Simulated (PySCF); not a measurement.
# doublet [AsH3]+ at 6 levels

Wanted: a comparison of 6 runs (UHF/STO-3G, U-wB97M-V/cc-pVTZ, U-wB97X/cc-pVTZ, UBHLYP/cc-pVTZ, UCAM-B3LYP/cc-pVTZ, UCCSD(T)/cc-pVTZ) of doublet [AsH3]+. 

The results are computed with PySCF 2.14.0.

4 further runs of the same task are left out: 4 set aside as unsound or not needed. Runs told in other sessions of the task aren't counted.

**What is known from experiment.**

The values below, all compiled in reference works, refer to gaseous AsH₃ unless AsD₃ is named. The equilibrium As–H distance from microwave and infrared spectroscopy is 1.511 Å, with an equilibrium H–As–H angle of 92.1° [7]; this geometry is the direct counterpart of an optimised structure. Other compiled distances are 152 pm [6] and 1.5192 ± 0.002 Å, the latter being the lower end of a reported range [5]. Other values for the angle are 91.8° [8] and 91.6° [9]. A rotational constant of 3.723 cm⁻¹ is also listed [15], but it is an old value and lies below the usual B₀, near 3.75 cm⁻¹. The dipole moment is given as 0.22 D [13], which agrees with the usual value, and as 0.20 D [14], which is slightly low. The ⁷⁵As quadrupole coupling constant e²Qq is −160.1 ± 0.4 MHz in AsH₃ and −165.9 ± 0.4 MHz in AsD₃ [13]. Both are old values, and later work on AsH₃ gives a magnitude larger by roughly 2 to 3 MHz, well outside the quoted uncertainty.

The fundamentals of AsH₃ are listed as ν₁ = 2116, ν₂ = 905, ν₃ = 2123 and ν₄ = 1003 cm⁻¹ [13]. A second set, from infrared and Raman spectra of the gas, has ν₁ = 2122, ν₂ = 906 and ν₄ = 1005 cm⁻¹ [12]. For ν₁ the lower value is the closer to modern work, while both values of ν₄ are a few cm⁻¹ too high. For AsD₃ the fundamentals are ν₁ = 1523, ν₂ = 660, ν₃ = 1529 and ν₄ = 714 cm⁻¹ [13]. Anharmonicity matters most for the stretches: harmonic frequencies should lie above the observed ones by roughly 90 cm⁻¹ in AsH₃ and by about half as much in AsD₃. Ultraviolet photoelectron spectroscopy gives two sets of energies for ionisation from the 2a₁ orbital, which leaves the ion in its ²A₁ state. The adiabatic values are 9.89 ± 0.01 and 10.06 ± 0.03 eV, and the vertical ones 10.51 ± 0.01 and 10.58 ± 0.02 eV [11]. The adiabatic pair thus differs by 0.17 eV, far more than the stated uncertainties. For the ²E ion state the adiabatic and vertical energies are 11.9 ± 0.1 and 12.9 ± 0.1 eV [11]. The ultraviolet absorption of the neutral molecule has a maximum at 183 nm [10]. The enthalpy of formation from the elements at 298 K is 15.88 kcal/mol [1], also given as 15.9 kcal/mol [2]; at 0 K it is 17.70 kcal/mol [3]. The standard molar entropy at 298.15 K is 222.78 J/(mol K) [4]. The dissociation energy of the H₂As–H bond is listed as 319.2 kJ/mol [10], which is best read as a bond enthalpy near room temperature. A static well depth would be higher by roughly 20 kJ/mol, mainly because zero-point energy is lost when the bond breaks.

Sources

[1] a printed reference work, on standard thermochemical properties of inorganic compounds
[2] a printed reference work, on standard thermodynamic properties of elements and inorganic compounds
[3] a printed reference work, on standard thermochemical data for arsenic and barium compounds
[4] a printed reference work, on thermodynamic functions of common elements and compounds
[5] a printed reference work, on bonding and structure of organoarsenic and organoantimony compounds
[6] a printed reference work, on bonding and hybridisation in main-group hydrides
[7] a printed reference work, on gas-phase structures of small inorganic molecules
[8] a printed reference work, on bond lengths and angles of gas-phase molecules
[9] a printed reference work, on XH stretching frequencies of simple hydrides
[10] a printed reference work, on structure and properties of AH3 type molecules
[11] a printed reference work, on ultraviolet photoelectron ionization energies of small molecules
[12] a printed reference work, on spectroscopy and analysis of organoarsenic and related compounds
[13] a printed reference work, on properties of arsenic, antimony and bismuth trihydrides
[14] a printed reference work, on dipole moments and liquid properties of inorganic substances
[15] a printed reference work, on rotational constants and geometries of four-atomic molecules

This is context; the session makes no direct comparison.

## Step 1: The system as given

[AsH3]+ has 4 atoms, charge +1, and is taken as a doublet. SMILES of the parent species: `[AsH3]`. Geometry: relaxed at PBE0-D4/def2-TZVP. That shape belongs to the parent species and isn't relaxed for this state.

Bond lengths: As1–H2 1.522 Å, As1–H3 1.522 Å, As1–H4 1.522 Å. Angles: H2–As1–H3 92.0°, H2–As1–H4 92.0°, H3–As1–H4 92.0°.

## Step 2: A single-point energy at UHF/STO-3G (run 1)

Input file job.py:

```python
from pyscf import gto

system = gto.M(
    atom='''
As    -0.215800     0.487600    -0.346000
H      0.349900     0.630300     1.059400
H     -1.068000    -0.705500     0.061100
H      0.933900    -0.412500    -0.774500
''',
    spin=1,
    max_memory=1860,
    charge=1,
    verbose=4,
    basis='sto-3g',
)

mf = system.UHF()
mf.conv_tol = 1e-10
mf.kernel()
if not mf.converged:
    mf = mf.newton().run(mf.mo_coeff, mf.mo_occ)

energy = mf.e_tot
print('E = %.10f Eh' % energy)
```

Run with:

```console
OMP_NUM_THREADS=1 python job.py
```

Log:

```text
PySCF version 2.14.0

[... 76 lines left out ...]
converged SCF energy = -2210.73691970202  <S^2> = 0.753591  2S+1 = 2.0035878
E = -2210.7369197020 Eh
```

Wall time 0.64 s (1 thread of Arm Neoverse V2, shared host); peak memory 0.12 GiB.

## Step 3: The energy at U-wB97M-V/cc-pVTZ (run 2)

Input file run.py:

```python
from pyscf import gto, dft

mol = gto.M(
    atom=[
    ('As', (-0.215800, 0.487600, -0.346000)),
    ('H', (0.349900, 0.630300, 1.059400)),
    ('H', (-1.068000, -0.705500, 0.061100)),
    ('H', (0.933900, -0.412500, -0.774500)),
],
    basis='cc-pvtz',
    max_memory=1860,
    charge=1,
    spin=1,
    verbose=3,
)

myscf = dft.UKS(mol)
myscf.xc = 'wb97m-v'
myscf.conv_tol = 1e-10
myscf.nlcgrids.level = 1
myscf.grids.level = 5
myscf.kernel()
if not myscf.converged:
    myscf = myscf.newton().run(myscf.mo_coeff, myscf.mo_occ)

e_final = myscf.e_tot
print(f'total energy: {e_final:.8f} hartree')
```

Run with:

```console
OMP_NUM_THREADS=1 python run.py
```

Log:

```text
converged SCF energy = -2237.18104254187  <S^2> = 0.75138101  2S+1 = 2.0013805
total energy: -2237.18104254 hartree
```

It took 47 s on 1 thread of Arm Neoverse V2, shared host; peak memory 0.45 GiB.

Run 3 isn't shown in full; the table further down has it.

## Step 4: A single-point energy at UBHLYP/cc-pVTZ (run 4)

Input file calc.py:

```python
from pyscf import gto, dft

mol = gto.Mole()
mol.atom = '''
As    -0.215800     0.487600    -0.346000
H      0.349900     0.630300     1.059400
H     -1.068000    -0.705500     0.061100
H      0.933900    -0.412500    -0.774500
'''
mol.max_memory = 1860
mol.basis = 'cc-pvtz'
mol.verbose = 3
mol.spin = 1
mol.charge = 1
mol.build()

mf = dft.UKS(mol)
mf.xc = 'bhandhlyp'
mf.grids.level = 5
mf.conv_tol = 1e-10
mf.kernel()
if not mf.converged:
    mf = mf.newton().run(mf.mo_coeff, mf.mo_occ)

e_final = mf.e_tot
print('Final energy', e_final)
```

Run with:

```console
OMP_NUM_THREADS=1 python calc.py
```

Log:

```text
WARN: HOMO -0.309492343657245 >= LUMO -0.309492343657244

converged SCF energy = -2237.30388822915  <S^2> = 0.75267303  2S+1 = 2.0026712
Final energy -2237.3038882291507
```

Run time: 13 s. Hardware: 1 thread of Arm Neoverse V2, shared host; peak memory 0.42 GiB.

Run 5 isn't shown in full; the table further down has it.

## Step 5: The energy at UCCSD(T)/cc-pVTZ (run 6)

Input file run.py:

```python
from pyscf import gto, cc

mol = gto.M(
    atom='''
As    -0.215800     0.487600    -0.346000
H      0.349900     0.630300     1.059400
H     -1.068000    -0.705500     0.061100
H      0.933900    -0.412500    -0.774500
''',
    charge=1,
    max_memory=1860,
    verbose=3,
    spin=1,
    basis='cc-pvtz',
)

mf = mol.UHF()
mf.conv_tol = 1e-10
mf.kernel()
if not mf.converged:
    mf = mf.newton().run(mf.mo_coeff, mf.mo_occ)

mycc = cc.CCSD(mf, frozen=9)
mycc.kernel()
e_t = mycc.ccsd_t()
etot = mycc.e_tot + e_t
print('E = %.10f Eh' % etot)
```

Run with:

```console
OMP_NUM_THREADS=1 python run.py
```

Log:

```text
converged SCF energy = -2235.62737434326  <S^2> = 0.75510046  2S+1 = 2.005094
E(UCCSD) = -2235.847575822647  E_corr = -0.2202014793885056
UCCSD(T) correction = -0.00744418250241751
E = -2235.8550200051 Eh
```

It took 67 s on 1 thread of Arm Neoverse V2, shared host; peak memory 1.5 GiB.

## Step 6: Overview of the runs

```
run               level  integration grid  nlc grid   energy (Eh)  HOMO energy (eV)  LUMO energy (eV)   ⟨S²⟩  wall time
  1          UHF/STO-3G                 –         –  -2210.736920            -19.28             -6.83  0.754     0.64 s
  2   U-wB97M-V/cc-pVTZ                 5         1  -2237.181043            -19.08            -10.84  0.751       47 s
  3     U-wB97X/cc-pVTZ                 5         –  -2237.356960            -19.19            -11.15  0.752       21 s
  4      UBHLYP/cc-pVTZ                 5         –  -2237.303888            -18.08            -11.96  0.753       13 s
  5  UCAM-B3LYP/cc-pVTZ                 5         –  -2237.438137            -18.26            -11.91  0.752       21 s
  6    UCCSD(T)/cc-pVTZ                 –         –  -2235.855020            -20.29             -8.56  0.755       67 s
```

## Step 7: Summary of results

```
                                                         quantity           value
                                              run 6: total energy  -2235.85502 Eh
run 6: HOMO energy (Hartree–Fock orbitals) (highest over α and β)       -20.29 eV
 run 6: LUMO energy (Hartree–Fock orbitals) (lowest over α and β)        -8.56 eV
               run 6: correlation energy (9 core orbitals frozen)      -227.6 mEh
                                            run 6: (T) correction       -7.44 mEh
                         run 6: ⟨S²⟩ of the reference determinant           0.755
                                             run 6: T1 diagnostic           0.011
```

In words: Totals of different functionals can't be ranked against each other. In run 1 the basis is minimal, so the values are rough. All runs together took 2.8 min, the longest 67 s.
